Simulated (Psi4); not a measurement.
# GeF2 (SMILES [F][Ge][F]): r2SCAN/def2-SVP (density fitting with cc-pvtz-jkfit, sweep point 4)

What is the vertical electron affinity of GeF2 at r2SCAN/def2-SVP (density fitting with cc-pvtz-jkfit, sweep point 4)? 

The results are computed with Psi4 1.11.

2 further runs of the same task are left out: 2 for a known fault of the program.

**What is known from experiment.**

Gas-phase and matrix data for the germanium difluoride molecule, GeF₂

All values here are compiled in reference works and describe the single GeF₂ molecule, not the solid difluoride. The structure is the best established part. Microwave spectroscopy of the gas gives an equilibrium Ge–F bond length of 1.7321 Å [3] and an equilibrium F–Ge–F angle of 97.17° [3] or 97.15° [4]. Being equilibrium parameters, they can be set directly beside a computed energy minimum. The electric dipole moment of the gas-phase molecule is 2.61 D [2].

The electronic origin T₀₀ of the lowest-lying ³B₁ state, measured from the ¹A₁ ground state by electronic spectroscopy of the gas, is 30582.7 cm⁻¹ [5]. It connects the vibrational ground levels of the two states and is neither a vertical excitation energy nor a difference between potential minima.

For the molecule held in a matrix, two sets of stretching wavenumbers are compiled. One places the symmetric stretch ν₁ at 692 cm⁻¹ and the antisymmetric stretch ν₃ at 663 cm⁻¹ [6]; the other has 685 and 655 cm⁻¹ [7]. The sets differ by 7 to 8 cm⁻¹, but in both the symmetric stretch is the higher of the two. The bend ν₂ is given as 263 cm⁻¹ [7], a value that may come from gas-phase work rather than from a matrix. Anharmonicity lowers the observed stretching fundamentals by roughly 1% relative to computed harmonic wavenumbers.

The enthalpy of formation of the gas from the elements at 298 K is −574 ± 20 kJ/mol [1]. An uncertainty of that size, about 0.2 eV per molecule, allows only a coarse check on computed energies.

Sources

[1] a printed reference work, on enthalpies of formation of free radicals
[2] a printed reference work, on electric dipole moments of small molecules
[3] a printed reference work, on gas-phase molecular structures, bond lengths and angles
[4] a printed reference work, on gas-phase structures of small inorganic molecules
[5] a printed reference work, on spectroscopy of triatomic heavy carbene analogs
[6] a printed reference work, on vibrational frequencies of triatomic metal halide molecules
[7] a printed reference work, on vibrational frequencies of triatomic metal halides

The runs below aren't set against these values.

## (1) The structure to begin with

GeF2 has 3 atoms, charge 0, and is taken as a singlet. As SMILES, `[F][Ge][F]`. Geometry: relaxed at PBE0-D4/def2-TZVP.

Bond lengths: F1–Ge2 1.745 Å, Ge2–F3 1.745 Å. Angles: F1–Ge2–F3 97.2°.

## (2) The energy at r2SCAN/def2-SVP (density fitting with cc-pvtz-jkfit, sweep point 4)

calc.py reads:

```python
import psi4

psi4.set_memory(1600000000)
psi4.set_num_threads(1)
psi4.set_output_file('run.log', False)

molecule = psi4.geometry("""
0 1
F     -0.675900    -1.101800    -0.497500
Ge     0.637500    -0.295200     0.320200
F      0.027600     1.332100     0.164100
symmetry c1
""")

psi4.set_options(dict(basis='def2-SVP', puream=True, scf_type='df', dft_radial_points=99, dft_spherical_points=590, df_basis_scf='cc-pvtz-jkfit'))

energy_value = psi4.energy('R2SCAN')
print(f'R2SCAN energy: {energy_value:.10f} Eh')
```

The run is started by

```bash
python calc.py
```

run.log:

```text
[...]
  Running in c1 symmetry.
[...]
  Nuclear repulsion =  191.062717603408373
[...]
  Multiplicity = 1
[...]
  Nalpha       = 25
  Nbeta        = 25
[...]
    Number of basis functions: 60
[...]
   @DF-RKS iter   1: -2275.11937811058533   -2.42714e+00   3.86531e-02 ADIIS/DIIS
[...]
   @DF-RKS iter   8: -2276.25141489248153   -2.40148e-08   4.99541e-07 DIIS
[...]
    Orbital Energies [Eh]
    ---------------------
    Doubly Occupied:
       1A   -398.162374     2A    -49.625977     3A    -44.128869
       4A    -44.127057     5A    -44.126248     6A    -24.473378
       7A    -24.473307     8A     -6.211292     9A     -4.368938
      10A     -4.363949    11A     -4.360043    12A     -1.193043
      13A     -1.187366    14A     -1.177321    15A     -1.174324
      16A     -1.170451    17A     -1.093114    18A     -1.062661
      19A     -0.507716    20A     -0.412415    21A     -0.385251
      22A     -0.383023    23A     -0.358756    24A     -0.345081
      25A     -0.287860
[...]
  @DF-RKS Final Energy: -2276.25141489248153
   => Energetics <=
    Nuclear Repulsion Energy =            191.0627176034083732
    One-Electron Energy =               -3554.0156589984940183
    Two-Electron Energy =                1186.6386956936134993
    DFT Exchange-Correlation Energy =     -99.9371691910092181
    Empirical Dispersion Energy =           0.0000000000000000
    VV10 Nonlocal Energy =                  0.0000000000000000
    Total Energy =                      -2276.2514148924815345
[...]
 Multipole Moments:
 ------------------------------------------------------------------------------------
     Multipole            Electronic (a.u.)      Nuclear  (a.u.)        Total (a.u.)
 ------------------------------------------------------------------------------------
 L = 1.  Multiply by 2.5417464519 to convert [e a0] to [Debye]
 Dipole X            :          2.8839305           -2.0857990            0.7981315
 Dipole Y            :         -1.1038771            0.7983941           -0.3054829
 Dipole Z            :         -0.0000000            0.0000000           -0.0000000
 Magnitude           :                                                    0.8545956
[...]
```

Standard output:

```text
R2SCAN energy: -2276.2514148925 Eh
```

Run time: 7.2 s. Hardware: 1 thread of Intel Xeon Platinum 8375C at 2.90GHz (Ice Lake), shared host; peak memory 0.8 GiB.

## (3) The doublet anion

run.py reads:

```python
import psi4

psi4.set_memory(1600000000)
psi4.set_num_threads(1)
psi4.core.set_output_file('run.log', False)

mol = psi4.geometry("""
-1 2
F     -0.675900    -1.101800    -0.497500
Ge     0.637500    -0.295200     0.320200
F      0.027600     1.332100     0.164100
symmetry c1
""")

options = {'basis': 'def2-SVP', 'reference': 'uks', 'puream': True, 'scf_type': 'df', 'dft_radial_points': 99, 'dft_spherical_points': 590, 'df_basis_scf': 'cc-pvtz-jkfit', 'maxiter': 150}
psi4.set_options(options)

energy_value, wavefunction = psi4.energy('r2scan', return_wfn=True)
print('E =', round(energy_value, 9))
```

The run is started by

```bash
python run.py
```

run.log:

```text
[...]
  Running in c1 symmetry.
[...]
  Nuclear repulsion =  191.062717603408373
[...]
  Multiplicity = 2
[...]
  Nalpha       = 26
  Nbeta        = 25
[...]
    Number of basis functions: 60
[...]
   @DF-UKS iter   1: -2274.90368293333358   -2.21145e+00   3.99154e-02 ADIIS/DIIS
[...]
   @DF-UKS iter   9: -2276.25600421893205   -1.18407e-08   4.43621e-07 DIIS
[...]
   @S^2 Observed:                7.556411175E-01
[...]
    Orbital Energies [Eh]
    ---------------------
    Alpha Occupied:
       1A   -397.855628     2A    -49.319392     3A    -43.821480
       4A    -43.821274     5A    -43.820511     6A    -24.210347
       7A    -24.210288     8A     -5.905091     9A     -4.060709
      10A     -4.057032    11A     -4.056779    12A     -0.901147
      13A     -0.886962    14A     -0.869935    15A     -0.868984
      16A     -0.867080    17A     -0.827735    18A     -0.798101
      19A     -0.248589    20A     -0.158525    21A     -0.135254
      22A     -0.131469    23A     -0.107757    24A     -0.095796
      25A     -0.030620    26A      0.112606
    Alpha Virtual:
[...]
  @DF-UKS Final Energy: -2276.25600421893205
   => Energetics <=
    Nuclear Repulsion Energy =            191.0627176034083732
    One-Electron Energy =               -3568.2150556461783708
    Two-Electron Energy =                1201.1429248998019830
    DFT Exchange-Correlation Energy =    -100.2465910759642895
    Empirical Dispersion Energy =           0.0000000000000000
    VV10 Nonlocal Energy =                  0.0000000000000000
    Total Energy =                      -2276.2560042189320484
[...]
 Multipole Moments:
 ------------------------------------------------------------------------------------
     Multipole            Electronic (a.u.)      Nuclear  (a.u.)        Total (a.u.)
 ------------------------------------------------------------------------------------
 L = 1.  Multiply by 2.5417464519 to convert [e a0] to [Debye]
 Dipole X            :          2.2242787           -2.0857990            0.1384797
 Dipole Y            :         -0.8515721            0.7983941           -0.0531779
 Dipole Z            :         -0.0000000            0.0000000           -0.0000000
 Magnitude           :                                                    0.1483392
[...]
```

The script printed:

```text
E = -2276.256004219
```

Wall time 11 s (1 thread of Intel Xeon Platinum 8375C at 2.90GHz (Ice Lake), shared host); peak memory 0.8 GiB.

## (4) Summary of results

At r2SCAN/def2-SVP (density fitting with cc-pvtz-jkfit, sweep point 4):

| quantity | value |
| --- | --- |
| singlet GeF2: total energy | -2276.25141 Eh |
| singlet GeF2: dipole moment | 2.17 D |
| singlet GeF2: HOMO energy | -7.83 eV |
| singlet GeF2: LUMO energy | -3.17 eV |
| singlet GeF2: HOMO–LUMO gap | 4.66 eV |
| doublet anion: total energy | -2276.25600 Eh |
| doublet anion: HOMO energy (highest over α and β) | 3.06 eV |
| doublet anion: LUMO energy (lowest over α and β) | 4.88 eV |
| doublet anion: ⟨S²⟩ | 0.756 |
| vertical electron affinity (to the doublet anion) | 0.125 eV |

At fixed nuclei the extra electron is bound by 0.12 eV (2.9 kcal/mol). The basis has no diffuse functions, so the error can be as large as this value. The HOMO (doublet anion) lies at positive energy, 3.06 eV, as semi-local functionals often give for anions; only total energies tell whether the electron is bound.
